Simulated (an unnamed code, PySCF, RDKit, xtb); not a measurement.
# Solving SiHF3, step by step, part 2 of 2

Given the formula SiHF3 and nothing else, which arrangement of the atoms is the most stable in the gas at 298.15 K, and what are its properties?

xtb, the unnamed code and PySCF; isolated molecules.

**13. Electronic excitations (TD-CAM-B3LYP/def2-SVPD)**

An in-house driver calls PySCF's response routines at TD-CAM-B3LYP/def2-SVPD; it has no typed input.

The log of the run:

```text
coarse grid: 5504 points
cycle   1  E = -589.2711678138  dE =  2.619e-01  |g| = 7.852e-01  |ddm| = 2.741e+00
cycle   2  E = -589.2239900771  dE =  4.718e-02  |g| = 1.007e+00  |ddm| = 1.647e+00
cycle   3  E = -589.3802452216  dE = -1.563e-01  |g| = 3.737e-02  |ddm| = 6.901e-01
cycle   4  E = -589.3805036366  dE = -2.584e-04  |g| = 6.233e-03  |ddm| = 7.561e-02
cycle   5  E = -589.3805153494  dE = -1.171e-05  |g| = 5.288e-04  |ddm| = 2.141e-02
cycle   6  E = -589.3805154590  dE = -1.096e-07  |g| = 8.908e-05  |ddm| = 1.636e-03
final grid: 52112 points
cycle   7  E = -589.4485952885  dE = -7.101e-06  |g| = 1.799e-03  |ddm| = 1.204e-02
cycle   8  E = -589.4485950966  dE =  1.919e-07  |g| = 2.169e-03  |ddm| = 2.201e-03
cycle   9  E = -589.4485957978  dE = -7.012e-07  |g| = 5.590e-05  |ddm| = 1.317e-03
cycle  10  E = -589.4485957985  dE = -6.409e-10  |g| = 2.049e-05  |ddm| = 1.228e-04
converged SCF energy = -589.4485957985

Static polarisability (au): isotropic 24.315, principal 24.181 24.181 24.584

Singlet excitations
state   eV       nm        f      main configurations
  1  10.6845    116.0   0.10621   H->L+1 0.85
  2  10.6846    116.0   0.10620   H->L+2 0.85
  3  11.0359    112.3   0.10522   H->L 0.95
  4  11.4474    108.3   0.00000   H-1->L 0.81
  5  11.6978    106.0   0.32743   H->L+3 0.95
  6  11.8840    104.3   0.00520   H-3->L 0.31, H-1->L+1 0.25, H-2->L+1 0.08
  7  11.8841    104.3   0.00533   H-2->L 0.31, H-1->L+2 0.24, H-3->L+1 0.08
  8  11.9404    103.8   0.10903   H-1->L+2 0.49, H-2->L 0.12, H-1->L+1 0.10

Triplet excitations (Tamm-Dancoff, eV): 9.6873 9.6875 9.9110
```

The roots found:

```csv
excited state,energy (eV),strength
1,10.684,0.1062
2,10.685,0.1062
3,11.036,0.1052
4,11.447,0.0000
5,11.698,0.3274
6,11.884,0.0052
7,11.884,0.0053
8,11.940,0.1090
```

**14. NMR shieldings (GIAO PBE0/pcSseg-1)**

An in-house driver calls PySCF's response routines at GIAO PBE0/pcSseg-1; it has no typed input.

The log of the run:

```text
coarse grid: 5504 points
cycle   1  E = -589.2219114805  dE =  3.127e-01  |g| = 8.327e-01  |ddm| = 2.081e+00
cycle   2  E = -589.1115163464  dE =  1.104e-01  |g| = 1.230e+00  |ddm| = 1.114e+00
cycle   3  E = -589.3298357926  dE = -2.183e-01  |g| = 2.346e-02  |ddm| = 6.436e-01
cycle   4  E = -589.3299123407  dE = -7.655e-05  |g| = 7.769e-03  |ddm| = 2.753e-02
cycle   5  E = -589.3299207790  dE = -8.438e-06  |g| = 4.119e-04  |ddm| = 6.350e-03
final grid: 52112 points
cycle   6  E = -589.3687365525  dE = -2.156e-05  |g| = 1.256e-03  |ddm| = 6.245e-03
cycle   7  E = -589.3687366370  dE = -8.457e-08  |g| = 6.914e-04  |ddm| = 7.197e-04
cycle   8  E = -589.3687366755  dE = -3.847e-08  |g| = 3.406e-04  |ddm| = 4.240e-04
cycle   9  E = -589.3687366914  dE = -1.588e-08  |g| = 2.534e-05  |ddm| = 1.634e-04
cycle  10  E = -589.3687366914  dE = -4.354e-11  |g| = 8.364e-06  |ddm| = 1.544e-05
converged SCF energy = -589.3687366914

GIAO shielding tensors (ppm)
atom      isotropic    diamagn.    paramagn.     s11        s22        s33       span
  0 F      313.634     469.428    -155.794    254.401    283.282    403.220    148.818
  1 F      313.633     466.918    -153.285    254.395    283.284    403.221    148.827
  2 F      313.639     472.233    -158.594    254.412    283.286    403.219    148.807
  3 Si     417.060     877.180    -460.119    411.394    411.395    428.392     16.998
  4 H       26.781      26.456       0.325     23.601     23.602     33.141      9.539
```

Isotropic shieldings, averaged over atoms that the bond graph makes equivalent (absolute, not shifts):

```csv
atoms,shielding (ppm)
"F1, F2, F3",313.6
Si4,417.1
H5,26.78
```

**15. The cation at the same geometry (PBE0/def2-TZVPD)**

Contents of input.yaml:

```yaml
crystal:
  periodic: [false, false, false]
  atoms:
    - {symbol: F, position_ang: [-1.296576, -2.514841, -0.005823]}
    - {symbol: F, position_ang: [-0.185433, -2.771342, 2.305618]}
    - {symbol: F, position_ang: [-0.634298, -0.422148, 1.344997]}
    - {symbol: Si, position_ang: [-1.213474, -1.899880, 1.459495]}
    - {symbol: H, position_ang: [-2.533687, -1.892304, 2.094994]}
basis:
  gaussian:
    orbitals: def2-TZVPD
total_charge: 1
magnetization:
  spin_polarized: true
  initial_magnetization: 1
hamiltonian:
  xc: {name: PBE0}
```

Started as:

```bash
$ dft run input.yaml --threads 1 --pin off --max-ram 2610MiB --events-out events.jsonl --progress --plain --runs-dir runs
```

The log of the run:

```text
Warning: RAYON_NUM_THREADS=1 ignored (pool sized by the plan → 1); use --threads N
[... 2 set-up lines as earlier in the session ...]
  parameter a = 0.25
  parameter kappa = 0.804
  parameter beta = 0.06672455060314922
  exchange = (1 - a)*pbe_x(kappa = kappa, mu = beta*pi^2/3) + a*exact_x
  correlation = pbe_c(beta = beta)
938 factors; their error is unknown
mean field evaluation 1: about -16015.0947 eV, gradient 6.9e1 eV
mean field evaluation 2: about -15968.6616 eV, gradient 1.4e2 eV
mean field evaluation 4: about -16028.7010 eV, gradient 5.1e0 eV
mean field evaluation 8: about -16028.8131 eV, gradient 1.8e-1 eV
mean field evaluation 16: about -16028.8446 eV, gradient 6.7e-4 eV
mean field evaluation 32: about -16028.5909 eV, gradient 1.3e0 eV
mean field -16028.84457627 eV, -589.0491734370 hartree, gradient 1.5e-5 eV, S^2 0.758622; 4 other end points of the search recorded, 0 dependent functions left out
reference -16028.84461365 eV, -589.0491748104 hartree; 21, 20 occupied and 151, 152 virtual orbitals, 938 factors
Total energy: -16028.84461365 eV, -589.0491748104 hartree
```

It took 7.8 s on 1 thread of Intel Xeon 6975P-C (Granite Rapids), shared host.

Difference from the parent: 14.12 eV.

**16. The anion at the same geometry (PBE0/def2-TZVPD)**

Changes to input.yaml since step 15:

```diff
@@ -11,3 +11,3 @@
     orbitals: def2-TZVPD
-total_charge: 1
+total_charge: -1
 magnetization:
@@ -16,2 +16,4 @@
 hamiltonian:
-  xc: {name: PBE0}
+  xc: pbe0
+scf:
+  lower_state_search: off
```

Started as:

```bash
$ dft run input.yaml --threads 1 --pin off --max-ram 2610MiB --events-out events.jsonl --progress --plain --runs-dir runs
```

The log of the run, cut to the lines that bear on the results:

```text
Warning: RAYON_NUM_THREADS=1 ignored (pool sized by the plan → 1); use --threads N
[... 2 set-up lines as earlier in the session ...]
[...]
938 factors; their error is unknown
[...]
mean field -16041.73482583 eV, -589.5228813707 hartree, gradient 2.9e-6 eV, S^2 0.750116; 0 other end points of the search recorded, 0 dependent functions left out
reference -16041.73485182 eV, -589.5228823261 hartree; 22, 21 occupied and 150, 151 virtual orbitals, 938 factors
Total energy: -16041.73485182 eV, -589.5228823261 hartree
Checks for a lower state left out: stability, starts, cluster_reference, orbital_swaps, neighbouring_geometries, increment
```

It took 3.3 s on 1 thread of Intel Xeon 6975P-C (Granite Rapids), shared host.

Parent less the species with the added electron: -1.23 eV. The extra electron isn't bound at this geometry, so the number measures the basis, not the molecule.

**17. The triplet at the same geometry (PBE0/def2-TZVPD)**

Changes to input.yaml since step 16:

```diff
@@ -11,9 +11,6 @@
     orbitals: def2-TZVPD
-total_charge: -1
+hamiltonian:
+  xc: {name: PBE0}
 magnetization:
   spin_polarized: true
-  initial_magnetization: 1
-hamiltonian:
-  xc: pbe0
-scf:
-  lower_state_search: off
+  initial_magnetization: 2
```

Started as:

```bash
$ dft run input.yaml --threads 1 --pin off --max-ram 2610MiB --events-out events.jsonl --progress --plain --runs-dir runs
```

The log of the run, cut to the lines that bear on the results:

```text
Warning: RAYON_NUM_THREADS=1 ignored (pool sized by the plan → 1); use --threads N
[... 7 set-up lines as earlier in the session ...]
938 factors; their error is unknown
mean field evaluation 1: about -16028.9419 eV, gradient 3.6e1 eV
mean field evaluation 2: about -16011.9806 eV, gradient 7.7e1 eV
mean field evaluation 4: about -16033.0328 eV, gradient 3.7e0 eV
mean field evaluation 8: about -16033.1302 eV, gradient 2.3e-1 eV
mean field evaluation 16: about -16033.1655 eV, gradient 4.3e-3 eV
mean field evaluation 32: about -16033.5460 eV, gradient 2.1e-5 eV
mean field evaluation 64: about -16033.2813 eV, gradient 3.3e0 eV
mean field -16033.54620376 eV, -589.2219550601 hartree, gradient 8.4e-6 eV, S^2 2.003250; 12 other end points of the search recorded, 0 dependent functions left out
reference -16033.54624625 eV, -589.2219566216 hartree; 22, 20 occupied and 150, 152 virtual orbitals, 938 factors
Total energy: -16033.54624625 eV, -589.2219566216 hartree
```

Run time: 46 s. Hardware: 1 thread of Intel Xeon 6975P-C (Granite Rapids), shared host; peak memory 0.57 GiB.

It lies 9.42 eV above the singlet.

**18. Stability of the closed-shell solution (PBE0/def2-SVP)**

Contents of run.py:

```python
from pyscf import gto, dft

mol = gto.M(
    atom=[
    ('F', (-1.296576, -2.514841, -0.005823)),
    ('F', (-0.185433, -2.771342, 2.305618)),
    ('F', (-0.634298, -0.422148, 1.344997)),
    ('Si', (-1.213474, -1.899880, 1.459495)),
    ('H', (-2.533687, -1.892304, 2.094994)),
],
    charge=0,
    verbose=3,
    max_memory=1860,
    basis='def2-svp',
)

ks = dft.RKS(mol, xc='pbe0')
ks = ks.density_fit(auxbasis='def2-universal-jkfit')
ks.grids.level = 3
ks.max_cycle = 100
ks.kernel()
if not ks.converged:
    ks = ks.newton().run(ks.mo_coeff, ks.mo_occ)

e_tot = ks.e_tot
print(f'total energy: {e_tot:.8f} hartree')
mo_i, mo_e, stable_i, stable_e = ks.stability(internal=True, external=True, return_status=True)
print('stable: internal', stable_i, 'external', stable_e)
```

Started as:

```bash
$ OMP_NUM_THREADS=1 python run.py
```

The log of the run:

```text
converged SCF energy = -589.065789026228
total energy: -589.06578903 hartree
<class 'pyscf.df.df_jk.DFRKS'> wavefunction is stable in the internal stability analysis
<class 'pyscf.df.df_jk.DFRKS'> wavefunction is stable in the real -> complex stability analysis
<class 'pyscf.df.df_jk.DFRKS'> wavefunction is stable in the RHF/RKS -> UHF/UKS stability analysis
stable: internal True external True
```

**19. Outcome**

What follows sums up all 2 parts.

| quantity | value |
| --- | --- |
| lowest structure found | F[SiH](F)F, singlet, C3v |
| funnel | 7 starts, 3 minima at GFN2-xTB, 3 screening runs, 2 relaxed, 1 ranked |
| harmonic wavenumbers, lowest and highest (B3LYP/6-31G*) | 297 and 2394 cm⁻¹ |
| rotational constants, same geometry | 0.2326, 0.2326, 0.1336 cm⁻¹ |
| dipole moment (PBE0/def2-TZVPD) | 1.45 D |
| HOMO energy (PBE0/def2-TZVPD) | -11.33 eV |
| LUMO energy (PBE0/def2-TZVPD) | 0.28 eV |
| HOMO–LUMO gap (PBE0/def2-TZVPD) | 11.61 eV |
| lowest excitation (TD-CAM-B3LYP/def2-SVPD) | 10.68 eV (f = 0.106) |
| lowest triplet excitation, same level, Tamm-Dancoff | 9.69 eV |
| vertical ionisation energy | 14.12 eV |
| vertical electron affinity | -1.23 eV (unbound: the value depends on the basis) |
| vertical triplet less singlet | +9.42 eV |

**Reading.** The lowest structure found is `F[SiH](F)F`. Only this structure reached the final ranking, so no rival was compared at the last level. Measured dipole moment: 1.27 D (a printed reference work, data compilation); the calculated dipole moment, 1.45 D, differs by +0.18 D. Lowest found is not proven lowest: the search is finite, and each finalist counts with one conformer.
